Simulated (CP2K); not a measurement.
# CF4 (tetrafluoromethane): HF/STO-3G

What is the vertical singlet–triplet gap of CF4 (tetrafluoromethane) at HF/STO-3G? 

The calculation is run with CP2K 2026.2.

7 further runs of the same task are left out: 5 that didn't finish, 2 set aside as unsound or not needed.

**Experimental background.**

Reference works give the enthalpy of formation of the gas from the elements as −933.03 kJ/mol under standard conditions [1] and as −933.2 kJ/mol [2]; a compiled value for 0 K is −927.9 kJ/mol [3]. The last is the closest to a calculated reaction energy, but it still contains zero-point motion. That of the molecule amounts to roughly 45 kJ/mol and is offset only in part by that of the elements.

The mean static polarisability, from the dielectric constant, is compiled as 4.270 × 10⁻⁴⁰ C² m² J⁻¹ [5]. A compiled polarisability volume of 38.38 × 10⁻²⁵ cm³ [6] is the same quantity in other units, and the two agree. A dielectric measurement also takes in the vibrational polarisation, which is large for the strongly polar C–F bonds, so a purely electronic polarisability at fixed nuclei lies lower.

The compiled proton affinity is 529.3 kJ/mol [4]. X-ray photoelectron spectroscopy of the free molecule gave a C 1s binding energy of 301.8 ± 0.2 eV, a compiled value from work of 1970 [7].

Two values are less secure. The compiled F 1s binding energy, 695.0 ± 0.2 eV by the same technique [7], is an old one and lies somewhat below later determinations. The first ionisation energy is compiled as 16.0 eV [8], but CF₄⁺ dissociates promptly to CF₃⁺ and F, so this figure is unsuitable for comparison with an adiabatic energy.

Sources

[1] a printed reference work, on standard thermodynamic data of inorganic and organic substances
[2] a printed reference work, on thermochemical and physical properties of inorganic compounds
[3] a printed reference work, on standard thermodynamic properties of substances
[4] a printed reference work, on gas-phase proton affinities of small molecules
[5] a printed reference work, on molecular polarisabilities and hyperpolarisabilities of small molecules
[6] a printed reference work, on physical properties of adsorbate gases and vapors
[7] a printed reference work, on core-level binding energies of small gas molecules
[8] a printed reference work, on ionization and energy loss in detector gases

This is context; the session makes no direct comparison.

**1. The system as given**

CF4: 5 atoms, total charge 0, spin state singlet. As SMILES, `FC(F)(F)F`. Geometry: relaxed at PBE0-D4/def2-TZVP.

Bond lengths: F1–C2 1.318 Å, C2–F3 1.318 Å, C2–F4 1.318 Å, C2–F5 1.318 Å. Angles: F1–C2–F3 109.5°, F1–C2–F4 109.5°, F1–C2–F5 109.5°, F3–C2–F4 109.5°, F3–C2–F5 109.5°, F4–C2–F5 109.5°.

**2. A single-point energy at HF/STO-3G**

molecule.xyz reads:

```xyz
5

F     -0.850100     0.025300     0.989500
C      0.010000    -0.014700    -0.008300
F      1.157500    -0.501300     0.420100
F     -0.464000    -0.786000    -0.966200
F      0.196600     1.203000    -0.476700
```

molecule.inp reads:

```
&GLOBAL
  PROJECT_NAME molecule
  RUN_TYPE ENERGY
  PRINT_LEVEL MEDIUM
&END GLOBAL

&FORCE_EVAL
  METHOD QUICKSTEP
  &DFT
    BASIS_SET_FILE_NAME ./sto_3g.basis
    POTENTIAL_FILE_NAME POTENTIAL
    # Quickstep
    &QS
      METHOD GAPW
      EPS_DEFAULT 1.0E-10
    &END QS
    # real-space grids
    &MGRID
      CUTOFF 280
      REL_CUTOFF 50
      NGRIDS 4
    &END MGRID
    # no periodic images
    &POISSON
      PERIODIC NONE
      POISSON_SOLVER MULTIPOLE
    &END POISSON
    &SCF
      SCF_GUESS ATOMIC
      EPS_SCF 1.0E-06
      MAX_SCF 40
      &OT
        MINIMIZER CG
        PRECONDITIONER FULL_ALL
      &END OT
      &OUTER_SCF
        EPS_SCF 1.0E-06
        MAX_SCF 8
      &END OUTER_SCF
    &END SCF
    &XC
      &XC_FUNCTIONAL NONE
      &END XC_FUNCTIONAL
      &HF
        FRACTION 1
        &SCREENING
          EPS_SCHWARZ 1.0E-10
        &END SCREENING
        &MEMORY
          MAX_MEMORY 1050
        &END MEMORY
      &END HF
    &END XC
    &PRINT
      &MOMENTS
        PERIODIC F
        REFERENCE COM
        MAX_MOMENT 1
      &END MOMENTS
      &MO_CUBES
        NLUMO 5
        NHOMO -1
        WRITE_CUBE F
      &END MO_CUBES
      &LOWDIN ON
      &END LOWDIN
      &HIRSHFELD OFF
      &END HIRSHFELD
    &END PRINT
  &END DFT
  # structure
  &SUBSYS
    &CELL
      ABC 9 9 9
      PERIODIC NONE
    &END CELL
    &TOPOLOGY
      COORD_FILE_NAME molecule.xyz
      COORD_FILE_FORMAT XYZ
      &CENTER_COORDINATES
      &END CENTER_COORDINATES
    &END TOPOLOGY
    &KIND F
      BASIS_SET STO-3G
      POTENTIAL ALL
      LEBEDEV_GRID 194
      RADIAL_GRID 100
    &END KIND
    &KIND C
      BASIS_SET STO-3G
      POTENTIAL ALL
      LEBEDEV_GRID 194
      RADIAL_GRID 100
    &END KIND
  &END SUBSYS
&END FORCE_EVAL
```

Run with:

```
$ OMP_NUM_THREADS=1 cp2k.psmp -i molecule.inp > molecule.out 2>&1
```

Log:

```text
CP2K| version string:                                       CP2K version 2026.2
[...]
 GLOBAL| Method name                                                        CP2K
[...]
 GLOBAL| Run type                                                         ENERGY
[...]
 DFT| Spin restricted Kohn-Sham (RKS) calculation                            RKS
 DFT| Multiplicity                                                             1
[...]
 DFT| Charge                                                                   0
[...]
 QS| Method:                                                                GAPW
[...]
 QS| Density cutoff [a.u.]:                                                140.0
[...]
 QS| Relative density cutoff [a.u.]:                                        25.0
[...]
                             - Atoms:                                          5
[...]
                             - Spherical basis functions:                     25
[...]
 Number of electrons:                                                         42
[...]
     1 OT CG       0.15E+00    0.3     0.61790889      -408.9189604605 -4.09E+02
[...]
     2 OT CG       0.30E+00    0.2     0.00000021      -429.5680391605 -1.06E-10
  *** SCF run converged in     2 steps ***
[...]
  Overlap energy of the core charge distribution:               0.00000012510634
  Self energy of the core charge distribution:               -447.36630535824401
  Core Hamiltonian energy:                                    -21.74262544311274
  Hartree energy:                                              63.29551391912671
  Exchange-correlation energy:                                  0.00000000000000
  Hartree-Fock Exchange energy:                               -46.19925035856558
[...]
                     Mulliken Population Analysis
 #  Atom  Element  Kind  Atomic population                           Net charge
       1     F        1          9.157590                             -0.157590
       2     C        2          5.369647                              0.630353
       3     F        1          9.157587                             -0.157587
       4     F        1          9.157612                             -0.157612
       5     F        1          9.157564                             -0.157564
 # Total charge                             42.000000                  0.000000
[...]
  Dipole moment [Debye]
    X=  0.8511433E-04 Y=  0.4778577E-03 Z=  0.1956219E-03  Total=      0.0005233
[...]
 HOMO - LUMO gap [eV] :   30.053077
 ENERGY| Total FORCE_EVAL ( QS ) energy [hartree]           -429.568039160549972
[...]
```

Run time: 11 s. Hardware: 1 thread of Arm Neoverse V2, shared host; peak memory 0.43 GiB.

**3. The triplet, same level**

calc.inp reads:

```
&GLOBAL
  PROJECT calc
  RUN_TYPE ENERGY
  PRINT_LEVEL MEDIUM
&END GLOBAL

&FORCE_EVAL
  METHOD QS
  &DFT
    BASIS_SET_FILE_NAME ./sto_3g.basis
    POTENTIAL_FILE_NAME POTENTIAL
    CHARGE 0
    MULTIPLICITY 3
    UKS T
    &QS
      METHOD GAPW
      EPS_DEFAULT 1.0E-10
    &END QS
    &MGRID
      CUTOFF 280
      REL_CUTOFF 50
      NGRIDS 4
    &END MGRID
    &POISSON
      PERIODIC NONE
      POISSON_SOLVER MULTIPOLE
    &END POISSON
    &SCF
      SCF_GUESS ATOMIC
      EPS_SCF 1.0E-06
      MAX_SCF 40
      &OT ON
        MINIMIZER CG
        PRECONDITIONER FULL_ALL
      &END OT
      &OUTER_SCF
        EPS_SCF 1.0E-06
        MAX_SCF 8
      &END OUTER_SCF
    &END SCF
    &XC
      &XC_FUNCTIONAL NONE
      &END XC_FUNCTIONAL
      &HF
        FRACTION 1
        &SCREENING
          EPS_SCHWARZ 1.0E-10
          SCREEN_ON_INITIAL_P F
        &END SCREENING
        &INTERACTION_POTENTIAL
          POTENTIAL_TYPE COULOMB
        &END INTERACTION_POTENTIAL
        &MEMORY
          MAX_MEMORY 1050
        &END MEMORY
      &END HF
    &END XC
    &PRINT
      &MOMENTS
        PERIODIC F
        REFERENCE COM
        MAX_MOMENT 1
      &END MOMENTS
      &MO_CUBES
        NLUMO 1
        NHOMO -1
        WRITE_CUBE F
      &END MO_CUBES
      &LOWDIN ON
      &END LOWDIN
      &HIRSHFELD OFF
      &END HIRSHFELD
      &MO_MOLDEN ON
        NDIGITS 8
        NLUMO 1
      &END MO_MOLDEN
    &END PRINT
  &END DFT
  &SUBSYS
    &CELL
      ABC [angstrom] 9 9 9
      PERIODIC NONE
    &END CELL
    &COORD
      F      3.496200     4.316800     5.477850
      C      4.356300     4.276800     4.480050
      F      5.503800     3.790200     4.908450
      F      3.882300     3.505500     3.522150
      F      4.542900     5.494500     4.011650
    &END COORD
    &KIND F
      BASIS_SET STO-3G
      POTENTIAL ALL
      LEBEDEV_GRID 194
      RADIAL_GRID 100
    &END KIND
    &KIND C
      BASIS_SET STO-3G
      POTENTIAL ALL
      LEBEDEV_GRID 194
      RADIAL_GRID 100
    &END KIND
  &END SUBSYS
&END FORCE_EVAL
```

Run with:

```
$ OMP_NUM_THREADS=1 cp2k.psmp -i calc.inp -o calc.out
```

Log:

```text
CP2K| version string:                                       CP2K version 2026.2
[...]
 GLOBAL| Method name                                                        CP2K
[...]
 GLOBAL| Run type                                                         ENERGY
[...]
 DFT| Spin unrestricted (spin-polarized) Kohn-Sham calculation               UKS
 DFT| Multiplicity                                                             3
[...]
 DFT| Charge                                                                   0
[...]
 QS| Method:                                                                GAPW
[...]
 QS| Density cutoff [a.u.]:                                                140.0
[...]
 QS| Relative density cutoff [a.u.]:                                        25.0
[...]
                             - Atoms:                                          5
[...]
                             - Spherical basis functions:                     25
[...]
 Number of electrons:                                                         22
[...]
     1 OT CG       0.15E+00    0.4     0.41211503      -406.2269377199 -4.06E+02
[...]
    11 OT CG       0.90E+00    0.2     0.00000057      -429.0744554908 -1.25E-09
  *** SCF run converged in    11 steps ***
[...]
  Overlap energy of the core charge distribution:               0.00000012510634
  Self energy of the core charge distribution:               -447.36630535824401
  Core Hamiltonian energy:                                    -20.82770496875422
  Hartree energy:                                              62.92465051520522
  Exchange-correlation energy:                                  0.00000000000000
  Hartree-Fock Exchange energy:                               -46.32120004702085
[...]
                     Mulliken Population Analysis
 #  Atom  Element  Kind  Atomic population (alpha,beta) Net charge  Spin moment
       1     F        1         4.594127     4.610081    -0.204208    -0.015954
       2     C        2         3.217132     2.458676     0.324191     0.758456
       3     F        1         4.975471     3.761491     0.263038     1.213980
       4     F        1         4.606898     4.584295    -0.191193     0.022602
       5     F        1         4.606373     4.585456    -0.191829     0.020916
 # Total charge and spin       22.000000    20.000000     0.000000     2.000000
[...]
  Dipole moment [Debye]
    X=  0.2234377E+01 Y= -0.9309827E+00 Z=  0.7542989E+00  Total=      2.5353773
[...]
 HOMO - LUMO gap [eV] :   15.946345
 ENERGY| Total FORCE_EVAL ( QS ) energy [hartree]           -429.074455490766525
[...]
```

It took 20 s on 1 thread of Arm Neoverse V2, shared host; peak memory 0.45 GiB.

**4. What came out**

Level: HF/STO-3G.

| quantity | value |
| --- | --- |
| singlet: total energy | -429.56804 Eh |
| singlet: dipole moment | 0.00 D |
| singlet: HOMO energy | -13.31 eV |
| singlet: LUMO energy | 16.75 eV |
| singlet: HOMO–LUMO gap | 30.05 eV |
| triplet: total energy | -429.07446 Eh |
| triplet: dipole moment | 2.54 D |
| triplet: HOMO energy (highest over α and β) | 0.87 eV |
| triplet: LUMO energy (lowest over α and β) | 4.11 eV |
| triplet: ⟨S²⟩ | 2.003 |
| vertical energy of the triplet above the singlet | 13.431 eV |

**Reading.** At this shape the triplet lies 13.43 eV (1296 kJ/mol) above the singlet. In a minimal basis such a difference can be off by several eV, whatever the method.
